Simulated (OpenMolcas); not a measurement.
# A workflow on PH (SMILES [PH])

Aim: a single-point energy (UHF/6-31G*), then the energy (CASSCF(2,2)/6-31G*), then the energy (CASPT2(2,2)/6-31G*), then the energy (SC-NEVPT2(2,2)/6-31G*), then the energy (MRCI(2,2)/6-31G*) of PH. 

The calculation is run with OpenMolcas 26.06.

**What is known from experiment.**

The values here are for the free PH radical in the gas phase and its deuterated form PD, all taken from reference works. For the X ³Σ⁻ ground state, an equilibrium P–H bond length of 1.422 Å is tabulated [2]. Rotational analysis of the emission bands of ³¹P²H gives r₀ = 1.429 Å in the same state and 1.461 Å in the excited A ³Π state [3], so the bond lengthens by 0.032 Å on excitation. The r₀ values are effective lengths for the lowest vibrational level and include zero-point motion, which makes them longer than the equilibrium length by roughly 0.01 Å.

The rotational constants B₀, from the electronic emission spectrum, are 8.412 cm⁻¹ (X ³Σ⁻) and 8.025 cm⁻¹ (A ³Π) for ³¹P¹H, and 4.363 and 4.175 cm⁻¹ for the same two states of ³¹P²H [3]. Deuteration nearly halves B₀ because it almost doubles the reduced mass, while the drop from X to A in both isotopologues reflects the longer bond of the excited state. These constants also refer to the lowest vibrational level, and so lie slightly below the equilibrium constants.

The harmonic frequency ωₑ of the ground state is tabulated as 2380 cm⁻¹ [2], but this is an old value, and later measurements give about 2365 cm⁻¹. The electron affinity of the neutral radical is 1.03 eV [1].

Sources

[1] a printed reference work, on molecular dipole moments, polarizabilities and electron affinities
[2] a printed reference work, on ab initio calculations of small molecule properties
[3] a printed reference work, on spectroscopic constants of diatomic molecules

The runs below aren't set against these values.

**1. The system as given**

PH has 2 atoms, charge 0, and is taken as a triplet. SMILES: `[PH]`. Geometry: relaxed at GFN2-xTB.

Bond lengths: P1–H2 1.399 Å.

**2. The energy at UHF/6-31G(d) (spherical functions) (run 1)**

Contents of step1.input:

```
* HP Hartree-Fock

&GATEWAY
 BasLib=$CurrDir
 Coord
 2
 angstrom
 P        0.000000       0.000000       0.000000
 H        0.000000       0.000000       1.399070
 Basis=6-31Gs
 Group=NoSym

&SEWARD

&SCF
 UHF
 Spin=3
 Scramble=0.25
 PrOrbitals=1 1
```

The basis set 6-31G* is read from a file made from the Basis Set Exchange's data (not shown).

On the command line:

```console
$ export MOLCAS_MEM=1860
$ pymolcas step1.input > step1.log
```

The log of the run:

```text
--- Start Module: gateway ---
[...]
--- Stop Module: gateway /rc=_RC_ALL_IS_WELL_ ---
--- Start Module: seward ---
[...]
      Basis functions           20
--- Stop Module: seward /rc=_RC_ALL_IS_WELL_ ---
--- Start Module: scf ---
[...]
       Convergence after  13 Iterations
[...]
::    Total SCF energy                               -341.2637082607
[...]
      Total spin, S                                     1.0065802293
[...]
      Total electronic charge=   16.000000
      Total            charge=   -0.000000
[...]
      Dipole Moment (debye):
      Origin of the operator (angstrom)=    0.0000    0.0000    0.0441
                   X=  1.6954E-05               Y= -6.8563E-05               Z=  7.3266E-01           Total=  7.3266E-01
      Quadrupole Moment (debye*angstrom):
[...]
--- Stop Module: scf /rc=_RC_ALL_IS_WELL_ ---
[...]
```

Wall time 1.7 s (1 thread of Arm Neoverse V1, shared host); peak memory 0.37 GiB.

**3. A single-point energy at CASSCF(2,2)/6-31G(d) (spherical functions) (run 2)**

Contents of step2.inp:

```
&GATEWAY
 BASLIB=$CurrDir
 COORD
 2
 angstrom
 P        0.000000       0.000000       0.000000
 H        0.000000       0.000000       1.399070
 BASIS=6-31Gs
 GROUP=NoSym

&SEWARD

&RASSCF
 FILEORB=$CurrDir/step1.UnaOrb
 SPIN=3
 NACTEL=2 0 0
 INACTIVE=7
 RAS2=2
 ORBLISTING=Nothing
 ORBAPPEAR=Compact
```

The basis set 6-31G* is read from a file made from the Basis Set Exchange's data (not shown).

On the command line:

```console
$ export MOLCAS_MEM=1860
$ pymolcas step2.inp > step2.log
```

The log of the run:

```text
--- Start Module: gateway ---
[...]
--- Stop Module: gateway /rc=_RC_ALL_IS_WELL_ ---
--- Start Module: seward ---
[...]
      Basis functions           20
--- Stop Module: seward /rc=_RC_ALL_IS_WELL_ ---
--- Start Module: rasscf ---
[...]
      Number of active orbitals                  2
[...]
      Spin quantum number                      1.0
[...]
      Active orbitals                            2
[...]
      Number of CSFs                             1
[...]
      Number of root(s) required                 1
[...]
      Convergence after  7 iterations
[...]
      printout of CI-coefficients larger than  0.05 for root  1
      energy=    -341.257865
      conf/sym  11     Coeff  Weight
             1  uu   1.00000 1.00000
      Natural orbitals and occupation numbers for root  1
      sym 1:   1.000000   1.000000
      ************************************************************************************************************************
      *                                                    Final results                                                     *
[...]
::    RASSCF root number  1 Total energy:   -341.25786500
[...]
      Total electronic charge=   16.000000
      Total            charge=   -0.000000
[...]
      Dipole Moment (debye):
      Origin of the operator (angstrom)=    0.0000    0.0000    0.0441
                   X=  3.6657E-06               Y= -2.4329E-05               Z=  7.1564E-01           Total=  7.1564E-01
      Quadrupole Moment (debye*angstrom):
[...]
--- Stop Module: rasscf /rc=_RC_ALL_IS_WELL_ ---
[...]
```

Wall time 1.7 s (1 thread of Arm Neoverse V1, shared host); peak memory 0.37 GiB.

**4. The energy at CASPT2(2,2)/6-31G(d) (spherical functions) (run 3)**

Contents of step3.input:

```
>>> EXPORT MOLCAS_PRINT=2
&GATEWAY
BASLIB
$CurrDir
COORD
2
angstrom
P        0.000000       0.000000       0.000000
H        0.000000       0.000000       1.399070
BASIS
6-31Gs
GROUP
NoSym
&SEWARD
&RASSCF
FILEORB
$CurrDir/step2.RasOrb
SPIN
3
NACTEL
2 0 0
INACTIVE
7
RAS2
2
ORBLISTING
Nothing
ORBAPPEAR
Compact
&CASPT2
IMAGINARY
0.1
FROZEN
5
```

The basis set 6-31G* is read from a file made from the Basis Set Exchange's data (not shown).

On the command line:

```console
$ export MOLCAS_MEM=1860
$ pymolcas step3.input > step3.log
```

The log of the run:

```text
--- Start Module: gateway ---
[...]
--- Stop Module: gateway /rc=_RC_ALL_IS_WELL_ ---
[...]
      Basis functions           20
[...]
--- Start Module: rasscf ---
[...]
      Number of active orbitals                  2
[...]
      Spin quantum number                      1.0
[...]
      Active orbitals                            2
[...]
      Number of CSFs                             1
[...]
      Number of root(s) required                 1
[...]
      Convergence after  4 iterations
[...]
      printout of CI-coefficients larger than  0.05 for root  1
      energy=    -341.257865
      conf/sym  11     Coeff  Weight
             1  uu   1.00000 1.00000
      Natural orbitals and occupation numbers for root  1
      sym 1:   1.000000   1.000000
      ************************************************************************************************************************
      *                                                    Final results                                                     *
[...]
::    RASSCF root number  1 Total energy:   -341.25786500
[...]
      Total electronic charge=   16.000000
      Total            charge=   -0.000000
[...]
      Dipole Moment (debye):
      Origin of the operator (angstrom)=    0.0000    0.0000    0.0441
                   X=  1.4399E-06               Y= -9.7284E-06               Z=  7.1564E-01           Total=  7.1564E-01
      Quadrupole Moment (debye*angstrom):
[...]
--- Stop Module: rasscf /rc=_RC_ALL_IS_WELL_ ---
--- Start Module: caspt2 ---
[...]
 ###    WARNING: User changed nr of frozen orbitals.                         ###
 ###############################################################################
[...]
      E2 (Variational):          -0.0734820866
      Total energy:            -341.3313470817
[...]
      Reference weight:           0.96633
[...]
::    CASPT2 Root  1     Total energy:   -341.33134708
[...]
--- Stop Module: caspt2 /rc=_RC_ALL_IS_WELL_ ---
[...]
```

Wall time 1.7 s (1 thread of Arm Neoverse V1, shared host); peak memory 0.37 GiB.

**5. The energy at SC-NEVPT2(2,2)/6-31G(d) (spherical functions) (run 4)**

Contents of step4.input:

```
* HP NEVPT2

&GATEWAY
 BasLib=$CurrDir
 Coord
 2
 angstrom
 P        0.000000       0.000000       0.000000
 H        0.000000       0.000000       1.399070
 Basis=6-31Gs
 Group=NoSym

&SEWARD

&RASSCF
 FileOrb=$CurrDir/step2.RasOrb
 Spin=3
 Nactel=2 0 0
 Inactive=7
 Ras2=2
 OrbListing=Nothing
 OrbAppear=Compact

&CASPT2
 SC-NEVPT2
 Frozen=5
```

The basis set 6-31G* is read from a file made from the Basis Set Exchange's data (not shown).

On the command line:

```console
$ export MOLCAS_MEM=1860
$ pymolcas step4.input > step4.log
```

The log of the run:

```text
--- Start Module: gateway ---

                                              &GATEWAY

                       available to each process: 1.9 GB of memory, 1 thread

 Basis Set     1 Label: P.6-31GS
 Basis set is read from library:.
 basistype.tbl is not found

 Basis Set     2 Label: H.6-31GS
 Basis set is read from library:.
 basistype.tbl is not found

++    Symmetry information:
      ---------------------

                    Character Table for C1

                             E
                    a        1  x, y, xy, Rz, z, xz, Ry, yz, Rx, I
--

++    Basis set information:
      ----------------------

      Basis set label: P.6-31GS.........

[... 152 lines left out ...]
                                         RASSCF iterations: Energy and convergence statistics
[... 19 lines left out ...]
      printout of CI-coefficients larger than  0.05 for root  1
[... 4 lines left out ...]
      Natural orbitals and occupation numbers for root  1
[... 10 lines left out ...]
      RASSCF energy for state  1                   -341.25786500
[... 13 lines left out ...]
      Von Neumann Entropy (Root   1) =  1.00000
[... 57 lines left out ...]
      Spin density orbitals for root   1 are written to the SPDORB.1 file
[... 74 lines left out ...]
 Compute H0 matrices for state    1
[... 4 lines left out ...]
********************************************************************************
  NEVPT2 EQUATION SOLUTION
--------------------------------------------------------------------------------
 ###############################################################################
 ###    Location: AixRd                                                      ###
 ###    File: LUCIEX                                                         ###
 ###    Premature abort while reading buffer from disk                       ###
 ###    End of file reached                                                  ###
 ###############################################################################

--- Stop Module: caspt2 /rc=-6 ---

.########################.
.# Non-zero return code #.
.########################.

    Timing: Wall=1.47 User=1.17 System=0.29
```

Run time: 1.7 s. Hardware: 1 thread of Arm Neoverse V1, shared host; peak memory 0.37 GiB.

The run ended with an error.

**6. The energy at MRCI(2,2)/6-31G(d) (spherical functions) (run 5)**

Contents of step5.input:

```
>>> EXPORT MOLCAS_PRINT=2

&GATEWAY
  BasLib=$CurrDir
  Coord
  2
  angstrom
  P        0.000000       0.000000       0.000000
  H        0.000000       0.000000       1.399070
  Basis=6-31Gs
  Group=NoSym

&SEWARD

&RASSCF
  FileOrb=$CurrDir/step2.RasOrb
  Spin=3
  Nactel=2 0 0
  Inactive=7
  Ras2=2
  OrbListing=Nothing
  OrbAppear=Compact

&MOTRA
  LumOrb
  Frozen=5

&GUGA
  Electrons=6
  Spin=3
  Inactive=2
  Active=2
  CIAll=1

&MRCI
  SDCI
```

The basis set 6-31G* is read from a file made from the Basis Set Exchange's data (not shown).

On the command line:

```console
$ export MOLCAS_MEM=1860
$ pymolcas step5.input > step5.log
```

The log of the run:

```text
--- Start Module: gateway ---
[...]
--- Stop Module: gateway /rc=_RC_ALL_IS_WELL_ ---
[...]
      Basis functions           20
[...]
      Number of active orbitals                  2
[...]
      Spin quantum number                      1.0
[...]
      Active orbitals                            2
[...]
      Number of CSFs                             1
[...]
      Number of root(s) required                 1
[...]
      Convergence after  4 iterations
[...]
      printout of CI-coefficients larger than  0.05 for root  1
      energy=    -341.257865
      conf/sym  11     Coeff  Weight
             1  uu   1.00000 1.00000
      Natural orbitals and occupation numbers for root  1
      sym 1:   1.000000   1.000000
      ************************************************************************************************************************
      *                                                    Final results                                                     *
[...]
::    RASSCF root number  1 Total energy:   -341.25786500
[...]
      Dipole Moment (debye):
      Origin of the operator (angstrom)=    0.0000    0.0000    0.0441
                   X=  1.4399E-06               Y= -9.7284E-06               Z=  7.1564E-01           Total=  7.1564E-01
      Quadrupole Moment (debye*angstrom):
[...]
      *** WARNING: Default frozen orbitals is overwritten by user input.
      *** Default values:   5
[...]
--- Start Module: guga ---
[...]
--- Stop Module: guga /rc=_RC_ALL_IS_WELL_ ---
--- Start Module: mrci ---
[...]
       (But an ACPF correction will be computed)
       USE THE DEFAULT ACPF G-VALUE GFAC=  0.33333333333333331
[...]
                      CI ENERGY:  -341.34928752
[...]
                ACPF CORRECTION:    -0.00343123
[...]
      Total electronic charge=   16.000000
      Total            charge=   -0.000000
[...]
     ACPF CORRECTION:     -0.00343123
[...]
  CI State   1     Total energy:   -341.34928752     QDav:     -0.00524528     QACPF:     -0.00343123
[...]
--- Stop Module: mrci /rc=_RC_ALL_IS_WELL_ ---
[...]
```

Wall time 1.8 s (1 thread of Arm Neoverse V1, shared host); peak memory 0.37 GiB.

**7. Results**

| quantity | value |
| --- | --- |
| run 1, UHF/6-31G*: total energy | -341.26371 Eh |
| run 1, UHF/6-31G*: dipole moment | 0.73 D |
| run 1, UHF/6-31G*: HOMO energy (highest over α and β) | -10.46 eV |
| run 1, UHF/6-31G*: LUMO energy (lowest over α and β) | 1.37 eV |
| run 1, UHF/6-31G*: ⟨S²⟩ | 2.020 |
| run 2, CASSCF(2,2)/6-31G*: total energy | -341.25786 Eh |
| run 2, CASSCF(2,2)/6-31G*: dipole moment (CASSCF density) | 0.72 D |
| run 3, CASPT2(2,2)/6-31G*: total energy | -341.33135 Eh |
| run 3, CASPT2(2,2)/6-31G*: dipole moment (CASSCF density) | 0.72 D |
| run 5, MRCI(2,2)/6-31G*: total energy | -341.34929 Eh |
| run 5, MRCI(2,2)/6-31G*: dipole moment (CASSCF density) | 0.72 D |
| run 4, SC-NEVPT2(2,2)/6-31G* | no result (crashed) |

**Reading.** 1 of the 5 runs did not end normally.
